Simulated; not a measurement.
# CS: small, medium and large basis sets

Aim: see how fast density functionals and correlated methods converge with the basis set for CS.

Computed with an electronic-structure code, Gaussian basis. Level: one geometry, several basis sets.

Plan: PBE0-D4/def2-SVP; ωB97M-V/def2-SVP; PBE0-D4/def2-QZVPP; ωB97M-V/def2-QZVPP; CCSD(T)/cc-pV(D+d)Z; CCSD(T)/cc-pV(T+d)Z; CCSD(T)/cc-pV(Q+d)Z; the functionals' def2-TZVPP values are taken from earlier runs.

### 1 The geometry

All runs share one geometry, relaxed beforehand with PBE0-D4 in a triple-zeta def2 set.

SMILES `[C-]#[S+]`, 2 atoms, charge 0, spin multiplicity 1.

Atoms are counted from 1 here; the program's logs count them from 0.

Bond lengths: C1–S2 1.529 Å.

### 2 PBE0-D4 in def2-SVP

in.yaml

```yaml
crystal:
  periodic: [false, false, false]
  atoms:
    - {symbol: C, position_ang: [-0.000000, 0.000000, 0.002809]}
    - {symbol: S, position_ang: [0.000000, -0.000000, 1.532132]}
basis:
  gaussian: {orbitals: def2-SVP}
hamiltonian: {xc: pbe0, dispersion: d4}
output: {orbitals: {seedname: orbitals}}
```

Run with:

```bash
$ dft run in.yaml --threads 2 --pin off --events-out ev --progress --plain --max-ram 22528MiB --backend cpu
```

The runs that follow: ωB97M-V in def2-SVP; PBE0-D4 in def2-QZVPP; ωB97M-V in def2-QZVPP; CCSD(T) in cc-pV(D+d)Z; CCSD(T) in cc-pV(T+d)Z; CCSD(T) in cc-pV(Q+d)Z.

Q: Predict the results of all the runs planned. Wanted: MP2 correlation recovered, cc-pV(D+d)Z; MP2 correlation recovered, cc-pV(T+d)Z; MP2 correlation recovered, cc-pV(Q+d)Z; CCSD(T) limit from def2 sets; PBE0-D4: double and triple zeta above quadruple; ωB97M-V: double and triple zeta above quadruple.

**Answer**, as computed:

| quantity | value |
| --- | --- |
| MP2 correlation recovered, cc-pV(D+d)Z | 71.6 % |
| MP2 correlation recovered, cc-pV(T+d)Z | 88.8 % |
| MP2 correlation recovered, cc-pV(Q+d)Z | 95.3 % |
| CCSD(T) limit from def2 sets (earlier runs) less the limit of this series | -41 meV |
| PBE0-D4: double and triple zeta above quadruple | 5.33, 0.37 eV |
| ωB97M-V: double and triple zeta above quadruple | 5.32, 0.34 eV |

What this shows: PBE0-D4 gains 4.96 eV from double to triple zeta, then 0.37 eV more. In cc-pV(D+d)Z MP2 holds 72 % of its limit, in cc-pV(Q+d)Z 95 %, while Hartree-Fock is within 0.048 eV in the largest set. A limit from the def2 sets, made apart, differs by 41 meV, a least measure of the doubt on such a limit. Total energies overstate the basis error of differences, where much of it tends to cancel.

**Sources of the measured values.**

Carbon monosulfide is a diatomic molecule, described here in the gas phase. The values are compiled ones from reference works.

The equilibrium distance between carbon and sulfur is given as 1.53 Å [5], and a second compilation puts the bond length at 1.5349 Å [7], which rounds to the same figure. The rotational constant of the vibrational ground state, B₀, is 0.817085 cm⁻¹ [9]. Zero-point vibration makes B₀ smaller, by roughly 0.4 %, than the constant Bₑ that follows from a calculated equilibrium bond length.

The electric dipole moment is listed as 1.958 D [4] and as 1.98 D [5], a difference of about 0.02 D.

For the first ionisation energy, one compilation gives 11.33 ± 0.01 eV [1] and another 11.71 eV [2]. The higher figure is an old one and lies well above the usual value of about 11.3 eV, so the lower is to be preferred. Electron spectroscopy gives a vertical ionisation energy of 11.4 eV for the outermost valence shell [3]; this refers to ionisation at the geometry of the neutral molecule, and is to be compared with a calculation in which the ion is not allowed to relax. The electron affinity is small, at 0.21 eV [6] or 0.20 eV [2].

The energy needed to break the molecule into its atoms is listed as 173.6 ± 3.5 kcal/mol [7], an old value; more recent work places it slightly lower. The proton affinity, which measures the energy released when the gaseous molecule takes up a proton, is 791.5 kJ/mol [8].

Sources

[1] a printed reference work, on ionization potentials of gas-phase molecules
[2] a printed reference work, on absolute electronegativity and hardness of atoms and ligands
[3] a printed reference work, on molecular photoionization in astrophysics and aeronomy
[4] a printed reference work, on electric dipole moments of small molecules
[5] a printed reference work, on bond lengths and dipole moments of small molecules
[6] a printed reference work, on molecular dipole moments, polarizabilities and electron affinities
[7] a printed reference work, on bond lengths and energies of heteronuclear diatomics
[8] a printed reference work, on gas-phase proton affinities of small molecules
[9] a printed reference work, on infrared, rotational and Raman spectroscopy of small molecules

Timing: 9 of the runs behind this (inputs of 2 atoms) took 0.2 to 2.1 s of wall time each (median 0.61 s), on 2 threads of AMD EPYC 7R13. For example: PBE0-D4/def2-SVP single point, 0.2 s; PBE0-D4/def2-TZVPP single point, 0.36 s; PBE0-D4/def2-QZVPP single point, 0.61 s; CCSD(T)/cc-pV(T+d)Z single point, 0.65 s; wB97M-V/def2-TZVPP single point, 0.96 s; CCSD(T)/cc-pV(Q+d)Z single point, 2.1 s. The times give a sense of scale, and aren't a controlled comparison. The hosts were shared with other jobs. The program was a development build.
